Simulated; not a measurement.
# CCSD(T)/STO-3G run of AsF3 (arsenic trifluoride)

What is the energy change on altering one bond length of AsF3 (arsenic trifluoride) at CCSD(T)/STO-3G? 

The results are computed with an electronic-structure code.

37 further runs of the same task are left out: 10 that didn't finish, 27 set aside as unsound or not needed.

**What is known from experiment.**

Arsenic trifluoride is a pyramidal molecule of C₃ᵥ symmetry. The values below are for the gas and are taken from reference works.

The As–F bond length is given as 1.706 Å [8], as 1.710 Å from electron diffraction and microwave work [7], and, in an older value, as 1.712 ± 0.005 Å [9]. The F–As–F angle is given as 95.8° [5], 95.9°, again from electron diffraction and microwave work [7], and 96.2° [6]. These values span 0.006 Å and 0.4°. A rotational constant of 0.1961011 cm⁻¹ is listed [10]; its size matches B, for rotation about an axis perpendicular to the threefold axis. Arsenic and fluorine each have a single stable isotope, so it refers to one isotopologue.

The vibrational frequencies are 738.5 cm⁻¹ for the symmetric stretch ν₁ (A₁), 336.8 cm⁻¹ for the symmetric bend ν₂ (A₁), 698.8 cm⁻¹ for the degenerate stretch ν₃ (E) and 262.0 cm⁻¹ for the degenerate bend ν₄ (E) [4]. Anharmonicity places observed stretching fundamentals below the harmonic frequencies, here by roughly 1%, which is far more than the last quoted digit.

The electric dipole moment is 2.59 ± 0.05 D [3]. In the ultraviolet photoelectron spectrum the first band, assigned to ionisation from an a₁ orbital, has a vertical energy of 13.00 eV [11].

The enthalpy of formation of the gas from the elements is −187.80 kcal/mol at 298 K and −186.82 kcal/mol at 0 K [2]. An older compilation gives −218.3 kcal/mol at 25 °C [1]; this is about 30 kcal/mol more negative than the usual value, near −188 kcal/mol, and is doubtful. Zero-point energy is greater in the molecule than in the elements from which it forms, so a static reaction energy should be more negative than the 0 K enthalpy, by roughly 2 kcal/mol.

Sources

[1] a printed reference work, on standard heats of formation of inorganic compounds
[2] a printed reference work, on standard thermochemical data for arsenic and barium compounds
[3] a printed reference work, on gas-phase electric dipole moments of inorganic molecules
[4] a printed reference work, on vibrational frequencies of pyramidal inorganic molecules and ions
[5] a printed reference work, on bond angles and electron pair repulsion in molecules
[6] a printed reference work, on shapes of AB3 molecules and bond angles
[7] a printed reference work, on gas-phase structures of small inorganic molecules
[8] a printed reference work, on bond lengths and angles of gas-phase molecules
[9] a printed reference work, on bonding and structure of organoarsenic and organoantimony compounds
[10] a printed reference work, on rotational constants and geometries of four-atomic molecules
[11] a printed reference work, on ultraviolet photoelectron ionization energies of small molecules

This is context; the session makes no direct comparison.

## (1) The structure to begin with

AsF3: 4 atoms, total charge 0, spin state singlet. As SMILES, `F[As](F)F`. Geometry: relaxed at PBE0-D4/def2-TZVP.

Bond lengths: F1–As2 1.715 Å, As2–F3 1.715 Å, As2–F4 1.715 Å. Angles: F1–As2–F3 95.9°, F1–As2–F4 95.9°, F3–As2–F4 95.9°.

## (2) A single-point energy at CCSD(T)/STO-3G

The input, run.yaml:

```yaml
crystal:
  periodic: [false, false, false]
  atoms:
    - {symbol: F, position_ang: [-0.445870, 0.395590, 1.362650]}
    - {symbol: As, position_ang: [-0.461950, -0.457240, -0.125630]}
    - {symbol: F, position_ang: [1.203970, -0.865930, -0.112740]}
    - {symbol: F, position_ang: [-0.296160, 0.927580, -1.124280]}
basis:
  gaussian:
    orbitals: STO-3G
accuracy: high
scf:
  omitted_lower_state_checks: [cluster_reference, increment]
correlation:
  method: ccsd_t
  frozen_orbitals: {As: 9, F: 1}
```

Run with:

```
$ dft run run.yaml --threads 1 --pin off --max-ram 3480MiB --events-out events.jsonl --progress --plain --runs-dir runs
```

The log of the run, cut to the lines that bear on the results:

```text
Warning: RAYON_NUM_THREADS=1 ignored (pool sized by the plan → 1); use --threads N
Functional definition: HF
  name "HF"
[...]
564 factors; integrals over basis functions are off by at most 1.6e-8 eV
[...]
mean field -68120.67659594 eV, -2503.3886910478 hartree, gradient 1.7e-8 eV, S^2 0.000000; 0 other end points of the search recorded, 0 dependent functions left out
12 core orbitals not correlated: weight in the atoms' cores, before any rotation towards them, 1.000 or more for the frozen orbitals, at most 0.000 for the correlated occupied ones
reference -68120.67659594 eV, -2503.3886910478 hartree; 18, 18 occupied and 3, 3 virtual orbitals, 564 factors
second order -2.19889549 eV of doubles, -0.00000000 eV of singles
cycle   1  -2.48132432 eV  change   -2.8e-1 eV  update   8.6e-2
[...]
cycle  19  -2.77294272 eV  change    1.1e-9 eV  update   2.7e-9
perturbative correction -0.16282670 eV, -0.0059837710 hartree
Total energy: -68123.61236536 eV, -2503.4965785841 hartree
Checks for a lower state left out: cluster_reference, increment
```

It took 0.48 s on 1 thread of Arm Neoverse V2, shared host.

## (3) The distorted shape at the same level

The input, molecule.yaml:

```yaml
crystal:
  periodic: [false, false, false]
  atoms:
    - symbol: F
      position_ang: [-0.487316, 0.049401, 1.612301]
    - symbol: As
      position_ang: [-0.503396, -0.803429, 0.124021]
    - symbol: F
      position_ang: [1.162524, -1.212119, 0.136911]
    - symbol: F
      position_ang: [-0.296160, 0.927580, -1.124280]
basis:
  gaussian:
    orbitals: STO-3G
correlation:
  method: ccsd_t
  frozen_orbitals: {As: 9, F: 1}
accuracy: high
scf:
  omitted_lower_state_checks: [cluster_reference, increment]
```

Run with:

```
$ dft run molecule.yaml --threads 1 --pin off --max-ram 3480MiB --events-out events.jsonl --progress --plain --runs-dir runs
```

The log of the run, cut to the lines that bear on the results:

```text
Warning: RAYON_NUM_THREADS=1 ignored (pool sized by the plan → 1); use --threads N
Functional definition: HF
  name "HF"
[...]
542 factors; integrals over basis functions are off by at most 3.3e-8 eV
[...]
mean field -68118.68749898 eV, -2503.3155930829 hartree, gradient 3.2e-8 eV, S^2 0.000000; 0 other end points of the search recorded, 0 dependent functions left out; unrestricted orbitals would lower it
12 core orbitals not correlated: weight in the atoms' cores, before any rotation towards them, 1.000 or more for the frozen orbitals, at most 0.000 for the correlated occupied ones
reference -68118.68749898 eV, -2503.3155930829 hartree; 18, 18 occupied and 3, 3 virtual orbitals, 542 factors
second order -2.76299728 eV of doubles, -0.00000000 eV of singles
cycle   1  -3.28023449 eV  change   -5.2e-1 eV  update   1.1e-1
[...]
cycle  25  -3.79344402 eV  change   8.7e-10 eV  update   2.2e-9
perturbative correction -0.18942931 eV, -0.0069613987 hartree
Total energy: -68122.67037231 eV, -2503.4619609779 hartree
Checks for a lower state left out: cluster_reference, increment
```

Wall time 0.52 s (1 thread of Arm Neoverse V2, shared host).

## (4) Results

At CCSD(T)/STO-3G, 12 core orbitals frozen:

| quantity | value |
| --- | --- |
| first shape: total energy | -2503.49658 Eh |
| first shape: correlation energy (12 core orbitals frozen) | -107.9 mEh |
| first shape: (T) correction | -5.98 mEh |
| first shape: T1 diagnostic | 0.012 |
| distorted shape: total energy | -2503.46196 Eh |
| distorted shape: correlation energy (12 core orbitals frozen) | -146.4 mEh |
| distorted shape: (T) correction | -6.96 mEh |
| distorted shape: T1 diagnostic | 0.014 |
| energy change with the As2–F4 bond stretched from 1.715 to 2.144 Å | 0.942 eV |

With the As2–F4 bond stretched from 1.715 to 2.144 Å the energy rises by 0.94 eV (21.7 kcal/mol). The first shape isn't relaxed at this level, so the change isn't measured from a minimum. The minimal basis adds a large error of its own. The triples (first shape) make up 5.5 % of the correlation energy. The restricted solution (distorted shape) is unstable to spin breaking: an unrestricted one lies lower. The triples (distorted shape) make up 4.8 % of the correlation energy.
